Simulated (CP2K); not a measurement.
# NaI (Sodium Iodide), step by step, part 2 of 2

CP2K 2026.2. The steps go on from the part before.

## (4) A single-point energy at MP2/ccGRB-T (core potential) (run 3)

Input file run.inp:

```
&GLOBAL
    PROJECT_NAME run
    RUN_TYPE ENERGY
    PRINT_LEVEL MEDIUM
&END GLOBAL

&FORCE_EVAL
    METHOD QS
    &DFT
        BASIS_SET_FILE_NAME BASIS_ccGRB_UZH
        POTENTIAL_FILE_NAME POTENTIAL_UZH
        &QS
            METHOD GPW
            EPS_DEFAULT 1.0E-10
        &END QS
        &MGRID
            CUTOFF 450
            REL_CUTOFF 50
            NGRIDS 4
        &END MGRID
        ! isolated system
        &POISSON
            PERIODIC NONE
            POISSON_SOLVER MULTIPOLE
        &END POISSON
        ! SCF settings
        &SCF
            SCF_GUESS ATOMIC
            EPS_SCF 1.0E-06
            MAX_SCF 80
            ADDED_MOS 10
            &DIAGONALIZATION
                ALGORITHM STANDARD
            &END DIAGONALIZATION
            &MIXING
                METHOD DIRECT_P_MIXING
                ALPHA 0.4
            &END MIXING
        &END SCF
        &XC
            &XC_FUNCTIONAL NONE
            &END XC_FUNCTIONAL
            ! exact exchange
            &HF
                FRACTION 1
                &SCREENING
                    EPS_SCHWARZ 1.0E-09
                &END SCREENING
                &MEMORY
                    MAX_MEMORY 1750
                &END MEMORY
            &END HF
            &WF_CORRELATION
                &MP2
                    METHOD DIRECT_CANONICAL
                &END MP2
                MEMORY 1500
            &END WF_CORRELATION
        &END XC
        ! extra output
        &PRINT
            &MOMENTS
                PERIODIC F
                REFERENCE COM
                MAX_MOMENT 1
            &END MOMENTS
            &MO ON
                ENERGIES T
                OCCUPATION_NUMBERS T
                NDIGITS 6
                &EACH
                    QS_SCF 0
                &END EACH
                ADD_LAST NUMERIC
            &END MO
            &HIRSHFELD OFF
            &END HIRSHFELD
        &END PRINT
    &END DFT
    ! atoms, cell and kinds
    &SUBSYS
        ! box in angstrom
        &CELL
            ABC 9.4 9.4 12.2
            PERIODIC NONE
        &END CELL
        &COORD
            Na     0.000000     0.000000     0.000000
            I      0.000000     0.000000     2.803120
        &END COORD
        &TOPOLOGY
            &CENTER_COORDINATES
            &END CENTER_COORDINATES
        &END TOPOLOGY
        &KIND Na
            BASIS_SET ccGRB-T-q9
            POTENTIAL GTH-PBE0-q9
        &END KIND
        &KIND I
            BASIS_SET ccGRB-T-q7
            POTENTIAL GTH-PBE0-q7
        &END KIND
    &END SUBSYS
&END FORCE_EVAL
```

Launch:

```bash
OMP_NUM_THREADS=2 cp2k.psmp -i run.inp > run.out 2>&1
```

The program printed, shortened:

```text
CP2K| version string:                                       CP2K version 2026.2
[...]
 GLOBAL| Method name                                                        CP2K
[...]
 GLOBAL| Run type                                                         ENERGY
[...]
 DFT| Spin restricted Kohn-Sham (RKS) calculation                            RKS
 DFT| Multiplicity                                                             1
[...]
 DFT| Charge                                                                   0
[...]
 QS| Method:                                                                 GPW
[...]
 QS| Density cutoff [a.u.]:                                                225.0
[...]
 QS| Relative density cutoff [a.u.]:                                        25.0
[...]
                             - Atoms:                                          2
[...]
                             - Spherical basis functions:                     59
[...]
 Number of electrons:                                                         16
[...]
     1 P_Mix/Diag. 0.40E+00    1.2     0.95427161       -58.8309283541 -5.88E+01
[...]
    16 DIIS/Diag.  0.37E-07    0.3     0.00000002       -59.0464057228 -3.69E-13
  *** SCF run converged in    16 steps ***
[...]
  Overlap energy of the core charge distribution:               0.00000000000000
  Self energy of the core charge distribution:               -129.43975505659739
  Core Hamiltonian energy:                                     37.41685900852373
  Hartree energy:                                              42.00493279891415
  Exchange-correlation energy:                                  0.00000000000000
  Hartree-Fock Exchange energy:                                -9.02844247368134
  Total energy:                                               -59.04640572284086
[...]
                     Mulliken Population Analysis
 #  Atom  Element  Kind  Atomic population                           Net charge
       1     Na       1          8.316859                              0.683141
       2     I        2          7.683141                             -0.683141
 # Total charge                             16.000000                  0.000000
[...]
  Dipole moment [Debye]
    X=  0.5831286E-09 Y=  0.5831284E-09 Z= -0.1006106E+02  Total=     10.0610575
[...]
 ENERGY| Total FORCE_EVAL ( QS ) energy [hartree]            -59.266617105774735
[...]
```

Run time: 8.1 s. Hardware: 2 threads of AMD EPYC 9R45 (Zen 5), shared host; peak memory 1.1 GiB.

Runs 4 to 7 aren't shown in full; the table further down has their settings and results.

## (5) The doublet cation: a single-point energy at UMP2/ccGRB-T (core potential) (run 8)

Input file job.inp:

```
&FORCE_EVAL
  METHOD QS
  &DFT
    BASIS_SET_FILE_NAME BASIS_ccGRB_UZH
    POTENTIAL_FILE_NAME POTENTIAL_UZH
    CHARGE 1
    MULTIPLICITY 2
    UKS T
    &QS
      METHOD GPW
      EPS_DEFAULT 1.0E-10
    &END QS
    &MGRID
      CUTOFF 800
      REL_CUTOFF 50
      NGRIDS 4
    &END MGRID
    &POISSON
      PERIODIC NONE
      POISSON_SOLVER MULTIPOLE
    &END POISSON
    &SCF
      SCF_GUESS ATOMIC
      EPS_SCF 1.0E-06
      MAX_SCF 30
      &OT
        MINIMIZER DIIS
        PRECONDITIONER FULL_SINGLE_INVERSE
      &END OT
      &OUTER_SCF
        EPS_SCF 1.0E-06
        MAX_SCF 10
      &END OUTER_SCF
    &END SCF
    &XC
      &XC_FUNCTIONAL NONE
      &END XC_FUNCTIONAL
      &HF
        FRACTION 1
        &SCREENING
          EPS_SCHWARZ 1.0E-09
        &END SCREENING
        &MEMORY
          MAX_MEMORY 1750
        &END MEMORY
      &END HF
      &WF_CORRELATION
        &MP2
          METHOD DIRECT_CANONICAL
        &END MP2
        MEMORY 1500
      &END WF_CORRELATION
    &END XC
    &PRINT
      &MOMENTS
        PERIODIC F
        REFERENCE COM
        MAX_MOMENT 1
      &END MOMENTS
      &MO_CUBES
        NLUMO 1
        NHOMO -1
        WRITE_CUBE F
      &END MO_CUBES
      &HIRSHFELD OFF
      &END HIRSHFELD
    &END PRINT
  &END DFT
  &SUBSYS
    &CELL
      ABC 9.4 9.4 12.2
      PERIODIC NONE
    &END CELL
    &COORD
      Na     0.000000     0.000000     0.000000
      I      0.000000     0.000000     2.803120
    &END COORD
    &TOPOLOGY
      &CENTER_COORDINATES
      &END CENTER_COORDINATES
    &END TOPOLOGY
    &KIND Na
      BASIS_SET ccGRB-T-q9
      POTENTIAL GTH-PBE0-q9
    &END KIND
    &KIND I
      BASIS_SET ccGRB-T-q7
      POTENTIAL GTH-PBE0-q7
    &END KIND
  &END SUBSYS
&END FORCE_EVAL

&GLOBAL
  PROJECT job
  RUN_TYPE ENERGY
  PRINT_LEVEL MEDIUM
&END GLOBAL
```

Launch:

```bash
OMP_NUM_THREADS=2 cp2k.psmp -i job.inp > job.out 2>&1
```

The program printed, shortened:

```text
CP2K| version string:                                       CP2K version 2026.2
[...]
 GLOBAL| Method name                                                        CP2K
[...]
 GLOBAL| Run type                                                         ENERGY
[...]
 DFT| Spin unrestricted (spin-polarized) Kohn-Sham calculation               UKS
 DFT| Multiplicity                                                             2
[...]
 DFT| Charge                                                                   1
[...]
 QS| Method:                                                                 GPW
[...]
 QS| Density cutoff [a.u.]:                                                400.0
[...]
 QS| Relative density cutoff [a.u.]:                                        25.0
[...]
                             - Atoms:                                          2
[...]
                             - Spherical basis functions:                     59
[...]
 Number of electrons:                                                          8
[...]
     1 OT DIIS     0.80E-01    1.7     0.15445807       -57.8305188202 -5.78E+01
[...]
    21 OT DIIS     0.80E-01    1.2     0.00000080       -58.7934667589 -9.76E-10
  *** SCF run converged in    21 steps ***
[...]
  Overlap energy of the core charge distribution:               0.00000000000000
  Self energy of the core charge distribution:               -129.43975505659739
  Core Hamiltonian energy:                                     37.27866827105667
  Hartree energy:                                              42.19789277362286
  Exchange-correlation energy:                                  0.00000000000000
  Hartree-Fock Exchange energy:                                -8.83027274695122
  Total energy:                                               -58.79346675886907
[...]
                     Mulliken Population Analysis
 #  Atom  Element  Kind  Atomic population (alpha,beta) Net charge  Spin moment
       1     Na       1         4.084024     4.103473     0.812502    -0.019449
       2     I        2         3.915976     2.896527     0.187498     1.019449
 # Total charge and spin        8.000000     7.000000     1.000000     1.000000
[...]
  Dipole moment [Debye]
    X=  0.1451554E-05 Y= -0.1194104E-04 Z= -0.9190974E+01  Total=      9.1909741
[...]
 HOMO - LUMO gap [eV] :    9.152308
[...]
 ENERGY| Total FORCE_EVAL ( QS ) energy [hartree]            -58.980559126618374
[...]
```

Run time: 71 s. Hardware: 2 threads of AMD EPYC 9R45 (Zen 5), shared host; peak memory 2.2 GiB.

## (6) All runs side by side

| run | level | cutoff | iteration cap | partner | energy (Eh) | HOMO energy (eV) | LUMO energy (eV) | correlation energy (mEh) | wall time |
| --- | --- | --- | --- | --- | --- | --- | --- | --- | --- |
| 1 | MP2/ccGRB-T (core potential) | 350 | 80 | base | -59.265000 | -7.89 | 0.43 | -220.2 | 6.6 s |
| 2 | UMP2/ccGRB-T (core potential) | 350 | 30 | cation | -58.978498 | -15.21 | -6.06 | -187.1 | 24 s |
| 3 | MP2/ccGRB-T (core potential) | 450 | 80 | base | -59.266617 | -7.89 | 0.43 | -220.2 | 8.1 s |
| 4 | UMP2/ccGRB-T (core potential) | 450 | 30 | cation | -58.980127 | -15.21 | -6.06 | -187.1 | 30 s |
| 5 | MP2/ccGRB-T (core potential) | 600 | 80 | base | -59.267042 | -7.89 | 0.43 | -220.2 | 11 s |
| 6 | UMP2/ccGRB-T (core potential) | 600 | 30 | cation | -58.980554 | -15.21 | -6.06 | -187.1 | 45 s |
| 7 | MP2/ccGRB-T (core potential) | 800 | 80 | base | -59.267048 | -7.89 | 0.43 | -220.2 | 16 s |
| 8 | UMP2/ccGRB-T (core potential) | 800 | 30 | cation | -58.980559 | -15.21 | -6.06 | -187.1 | 71 s |

Convergence of the total energy of singlet NaI with the cutoff, against the last point:

| cutoff | from the last (mEh) | wall time |
| --- | --- | --- |
| 350 Ry | +2.047 | 6.6 s |
| 450 Ry | +0.431 | 8.1 s |
| 600 Ry | +0.005 | 11 s |
| 800 Ry | +0.000 | 16 s |

Convergence of the correlation energy of singlet NaI with the cutoff, against the last point:

| cutoff | from the last (mEh) | wall time |
| --- | --- | --- |
| 350 Ry | -0.020 | 6.6 s |
| 450 Ry | -0.004 | 8.1 s |
| 600 Ry | +0.000 | 11 s |
| 800 Ry | +0.000 | 16 s |

## (7) What came out

This closing draws on all 2 parts.

| quantity | value |
| --- | --- |
| doublet cation, run 8: total energy | -58.98056 Eh |
| doublet cation, run 8: HOMO energy (Hartree–Fock orbitals) (highest over α and β) | -15.21 eV |
| doublet cation, run 8: LUMO energy (Hartree–Fock orbitals) (lowest over α and β) | -6.06 eV |
| doublet cation, run 8: correlation energy | -187.1 mEh |
| doublet cation, run 8: ⟨S²⟩ of the reference determinant | 0.761 |
| vertical ionisation energy (to the doublet cation) (run 1, cutoff 350) | 7.796 eV |
| vertical ionisation energy (to the doublet cation) (run 3, cutoff 450) | 7.796 eV |
| vertical ionisation energy (to the doublet cation) (run 5, cutoff 600) | 7.796 eV |
| vertical ionisation energy (to the doublet cation) (run 7, cutoff 800) | 7.796 eV |

In words: For the total energy of singlet NaI to stay within 2 mEh of the last point, 450 Ry is the first point of the series from which all later ones do (8.1 s against 16 s). For the total energy of singlet NaI to stay within 0.5 mEh of the last point, 450 Ry is the first point of the series from which all later ones do (8.1 s against 16 s). For the correlation energy of singlet NaI to stay within 0.01 mEh of the last point, 450 Ry is the first point of the series from which all later ones do (8.1 s against 16 s). All runs together took 3.5 min, the longest 71 s.
